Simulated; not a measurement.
# TlCl: the cost of one run

Computed with an electronic-structure code (DFT PBE+D3(BJ), scalar-relativistic, plane waves, PAW, unless a step's input says otherwise).

The COD entry's cell or inner coordinates are ideal or old and differ from later refinements, so a difference from it is no clean test against experiment.

72 further runs of the same task are left out: 72 set aside as unsound or not needed.

## 1. Starting point

Symmetry: Pm-3m, No. 221, cubic system. Conventional cell: a = 3.918 Å, b = 3.918 Å, c = 3.918 Å, α = 90.00°, β = 90.00°, γ = 90.00°. Tl (site symmetry m-3m) is surrounded by 8 Cl at 3.39 Å. Cl (site symmetry m-3m) has 8 Tl at 3.39 Å as nearest neighbours.

As a file:

```xyz
2
Lattice="3.9177 0.0000 0.0000 0.0000 3.9177 0.0000 0.0000 0.0000 3.9177" Properties=species:S:1:pos:R:3 pbc="T T T"
Tl    0.0000    0.0000    0.0000
Cl    1.9588    1.9588    1.9588
```

It is the result of an earlier relaxation at this level (volume 30.06 Å³/atom; gap on the mesh: 2.23 eV).

## 2. What is varied

The energy is mapped over volume and the cell's shape.

- volume per atom: 11 values from 26.46 to 33.67 Å³
- c/a of the conventional cell: 11 values from 0.886 to 1.128

Nothing else is relaxed (symmetry fixes all fractional coordinates). Energies count from the relaxed crystal. Points are written as (first, second).

## 3. The run at (32.23 Å³, 0.886)

input.yaml

```yaml
crystal:
  lattice:
    - [4.1739671451, 0.0, 0.0]
    - [0.0, 4.1739671451, 0.0]
    - [0.0, 0.0, 3.6998044774]
  atoms:
    - { symbol: Tl, position: [0.0, 0.0, 0.0] }
    - { symbol: Cl, position: [0.5, 0.5, 0.5] }
basis:
  ecutwfc: 420
kpoints:
  mp_grid: { grid: [8, 8, 8] }
hamiltonian:
  xc: pbe
  dispersion: d3bj
scf:
  occupations: { method: gaussian, width: 0.05 }
output:
  forces: true
  stress: true
  eigenvalues: true
```

Started as:

```bash
$ dft run input.yaml --threads 1 --pin off --max-ram 2048MiB --backend cpu --events-out ev --progress --plain --runs-dir out
```

**Question.** How long does this run take on 1 thread of AMD EPYC 9R45 (Zen 5), shared host, and how much memory does it need?

About 1.2 s, with a peak of 0.38 GiB.
